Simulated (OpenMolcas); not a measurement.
# C3H9N (trimethylamine), step by step

Aim: a single-point energy (HF/ANO-S-VDZ), then the energy (CASSCF(6,6)/ANO-S-VDZ), then the energy (CASPT2(6,6)/ANO-S-VDZ) of C3H9N (trimethylamine). 

The results are computed with OpenMolcas 26.06.

**Experimental background.**

Trimethylamine, N(CH₃)₃: measured properties of the free molecule

In trimethylamine three methyl groups are joined to nitrogen by single bonds in a pyramid, with a lone pair at the apex. All the values below are compiled ones from reference works. For the skeleton, a C–N length of 1.47 Å and a C–N–C angle of 109° are given [6]; both are old, rounded values, and later work gives a slightly shorter bond and an angle of about 111°, so they are no test of a computed geometry.

The pyramid leaves a small total dipole moment, 0.612 D [2]. The first electron is removed from the lone pair, with an adiabatic ionization energy of 7.82 eV and a vertical one of 8.53 eV [1]. The difference of 0.71 eV reflects the flattening of the pyramid in the cation, so a calculation at the fixed neutral geometry belongs beside the vertical value only.

The methyl protons give an NMR shift of 2.1 ppm [5], suited to a coarse comparison.

For the gas at 298.15 K, the formation enthalpy from the elements is −5.81 kcal/mol and the standard entropy 68.6 cal/(mol K) [3]. Combustion of the gas to CO₂, N₂ and liquid water has an enthalpy of −2443.1 kJ/mol [4]. With the usual formation enthalpies of CO₂ and water, this leads to a formation enthalpy less negative than the listed one, which is an older value, by about 0.6 kJ/mol.

Sources

[1] a printed reference work, on ionization energies and electron affinities of organic molecules
[2] a printed reference work, on electric dipole moments of carbon-containing molecules
[3] a printed reference work, on physical properties and handling of methylamines
[4] a printed reference work, on combustion and vaporisation enthalpies of simple compounds
[5] a printed reference work, on proton NMR shifts, units and azeotrope tables
[6] a printed reference work, on structures of covalent nitrogen compounds and metal amides

This is context; the session makes no direct comparison.

## 1. The system as given

C3H9N has 13 atoms, charge 0, and is taken as a singlet. SMILES: `CN(C)C`. The coordinates come from a GFN2-xTB relaxation.

Bond lengths: C1–N2 1.448 Å, N2–C3 1.448 Å, N2–C4 1.447 Å, C1–H5 1.089 Å, C1–H6 1.089 Å, C1–H7 1.102 Å, C3–H8 1.089 Å, C3–H9 1.102 Å, C3–H10 1.089 Å, C4–H11 1.089 Å, C4–H12 1.089 Å, C4–H13 1.103 Å. Some angles: C1–N2–C3 111.3°, C1–N2–C4 111.3°, C3–N2–C4 111.3°, N2–C1–H5 109.1°, N2–C1–H6 109.2°, N2–C1–H7 112.8°, N2–C3–H8 109.1°, N2–C3–H9 112.8°, N2–C3–H10 109.1°, N2–C4–H11 109.1°.

## 2. The energy at HF/ANO-S-VDZ (RICD fitting) (run 1)

coord.xyz reads:

```xyz
13

C     -0.519220     1.008330    -0.786380
N     -0.423760    -0.035990     0.211390
C      0.545690     0.299180     1.232730
C     -0.128140    -1.315830    -0.394880
H     -1.294980     0.746380    -1.504610
H     -0.798210     1.942510    -0.300780
H      0.425410     1.165210    -1.331820
H      0.261210     1.240930     1.699610
H      1.568270     0.399780     0.833760
H      0.545800    -0.479840     1.993900
H     -0.912500    -1.561970    -1.109830
H     -0.110900    -2.082760     0.378220
H      0.841340    -1.325930    -0.921310
```

step1.inp reads:

```
&gateway
  coord
  coord.xyz
  basis
  ANO-S-VDZ
  group
  NoSym
  ricd

&seward

&scf
  prorbitals
  1 1
```

Started as:

```bash
$ export MOLCAS_MEM=1860
$ pymolcas step1.inp > step1.log
```

The program printed:

```text
--- Start Module: gateway ---
[...]
--- Stop Module: gateway /rc=_RC_ALL_IS_WELL_ ---
--- Start Module: seward ---
[...]
      Basis functions           54
--- Stop Module: seward /rc=_RC_ALL_IS_WELL_ ---
--- Start Module: scf ---
[...]
       Convergence after  10 Iterations
[...]
::    Total SCF energy                               -173.1989755021
[...]
      Total spin, S                                     0.0000000000
[...]
      Total electronic charge=   34.000000
      Total            charge=   -0.000000
[...]
      Dipole Moment (debye):
      Origin of the operator (angstrom)=   -0.1121   -0.0095    0.0561
                   X=  1.0541E+00               Y=  9.1908E-02               Z= -5.2308E-01           Total=  1.1804E+00
      Quadrupole Moment (debye*angstrom):
[...]
--- Stop Module: scf /rc=_RC_ALL_IS_WELL_ ---
[...]
```

It took 2 s on 1 thread of Arm Neoverse V1, shared host; peak memory 0.083 GiB.

## 3. A single-point energy at CASSCF(6,6)/ANO-S-VDZ (RICD fitting) (run 2)

coord.xyz is that of step 2.

step2.input reads:

```
* C3H9N CASSCF

&GATEWAY
 COORD = coord.xyz
 BASIS = ANO-S-VDZ
 GROUP = NoSym
 RICD

&SEWARD

&RASSCF
 FILEORB = $CurrDir/step1.ScfOrb
 SPIN = 1
 NACTEL = 6 0 0
 INACTIVE = 14
 RAS2 = 6
 ORBLISTING = Nothing
 ORBAPPEAR = Compact
```

Started as:

```bash
$ export MOLCAS_MEM=1860
$ pymolcas step2.input > step2.log
```

The program printed:

```text
--- Start Module: gateway ---
[...]
--- Stop Module: gateway /rc=_RC_ALL_IS_WELL_ ---
--- Start Module: seward ---
[...]
      Basis functions           54
--- Stop Module: seward /rc=_RC_ALL_IS_WELL_ ---
--- Start Module: rasscf ---
[...]
      Number of active orbitals                  6
[...]
      Spin quantum number                      0.0
[...]
      Active orbitals                            6
[...]
      Number of CSFs                           175
[...]
      Number of root(s) required                 1
[...]
      Convergence after 26 iterations
[...]
      printout of CI-coefficients larger than  0.05 for root  1
      energy=    -173.270050
      conf/sym  111111     Coeff  Weight
             1  222000  -0.98330 0.96687
            11  220200   0.06240 0.00389
            20  2udu0d  -0.06748 0.00455
            24  u2dud0   0.06740 0.00454
            34  202002   0.07024 0.00493
            39  ud20ud  -0.05668 0.00321
[...]
      Natural orbitals and occupation numbers for root  1
      sym 1:   1.976609   1.976575   1.979550   0.023409   0.021914   0.021944
      ************************************************************************************************************************
      *                                                    Final results                                                     *
[...]
::    RASSCF root number  1 Total energy:   -173.27004959
[...]
      Total electronic charge=   34.000000
      Total            charge=   -0.000000
[...]
      Dipole Moment (debye):
      Origin of the operator (angstrom)=   -0.1121   -0.0095    0.0561
                   X=  1.0350E+00               Y=  9.0170E-02               Z= -5.1357E-01           Total=  1.1589E+00
      Quadrupole Moment (debye*angstrom):
[...]
--- Stop Module: rasscf /rc=_RC_ALL_IS_WELL_ ---
[...]
```

It took 3.6 s on 1 thread of Arm Neoverse V1, shared host; peak memory 0.083 GiB.

## 4. The energy at CASPT2(6,6)/ANO-S-VDZ (RICD fitting, ipea shift 0.25 Eh, pt2 variant SS) (run 3)

coord.xyz is that of step 3.

step3.input reads:

```
&GATEWAY
  Coord=coord.xyz
  Basis=ANO-S-VDZ
  Group=NoSym
  RICD

&SEWARD

&RASSCF
  FileOrb=$CurrDir/step2.RasOrb
  Spin=1
  Nactel=6 0 0
  Inactive=14
  Ras2=6
  OrbListing=Nothing
  OrbAppear=Compact

&CASPT2
  Imaginary=0.2
```

Started as:

```bash
$ export MOLCAS_MEM=1860
$ pymolcas step3.input > step3.log
```

The program printed:

```text
--- Start Module: gateway ---
[...]
--- Stop Module: gateway /rc=_RC_ALL_IS_WELL_ ---
[...]
      Basis functions           54
[...]
      Number of active orbitals                  6
[...]
      Spin quantum number                      0.0
[...]
      Active orbitals                            6
[...]
      Number of CSFs                           175
[...]
      Number of root(s) required                 1
[...]
      Convergence after  4 iterations
[...]
      printout of CI-coefficients larger than  0.05 for root  1
      energy=    -173.270050
      conf/sym  111111     Coeff  Weight
             1  222000  -0.98330 0.96687
            11  220200   0.06240 0.00389
            20  2udu0d  -0.06749 0.00455
            24  u2dud0   0.06740 0.00454
            34  202002   0.07025 0.00494
            39  ud20ud  -0.05670 0.00321
[...]
      Natural orbitals and occupation numbers for root  1
      sym 1:   1.976609   1.976575   1.979550   0.023409   0.021914   0.021944
      ************************************************************************************************************************
      *                                                    Final results                                                     *
[...]
::    RASSCF root number  1 Total energy:   -173.27004959
[...]
      Total electronic charge=   34.000000
      Total            charge=   -0.000000
[...]
      Dipole Moment (debye):
      Origin of the operator (angstrom)=   -0.1121   -0.0095    0.0561
                   X=  1.0350E+00               Y=  9.0169E-02               Z= -5.1359E-01           Total=  1.1589E+00
      Quadrupole Moment (debye*angstrom):
[...]
      E2 (Variational):          -0.2783337711
      Total energy:            -173.5483833644
[...]
      Reference weight:           0.90065
[...]
::    CASPT2 Root  1     Total energy:   -173.54838336
[...]
```

Wall time 2.8 s (1 thread of Arm Neoverse V1, shared host); peak memory 0.083 GiB.

## 5. Summary of results

| quantity | value |
| --- | --- |
| run 1, HF/ANO-S-VDZ: total energy | -173.19898 Eh |
| run 1, HF/ANO-S-VDZ: dipole moment | 1.18 D |
| run 1, HF/ANO-S-VDZ: HOMO energy | -9.57 eV |
| run 1, HF/ANO-S-VDZ: LUMO energy | 3.14 eV |
| run 1, HF/ANO-S-VDZ: HOMO–LUMO gap | 12.72 eV |
| run 2, CASSCF(6,6)/ANO-S-VDZ: total energy | -173.27005 Eh |
| run 2, CASSCF(6,6)/ANO-S-VDZ: dipole moment (CASSCF density) | 1.16 D |
| run 3, CASPT2(6,6)/ANO-S-VDZ: total energy | -173.54838 Eh |
| run 3, CASPT2(6,6)/ANO-S-VDZ: dipole moment (CASSCF density) | 1.16 D |

Mulliken charges (run 1, HF/ANO-S-VDZ) run from -0.37 on C4 to +0.16 on H6.
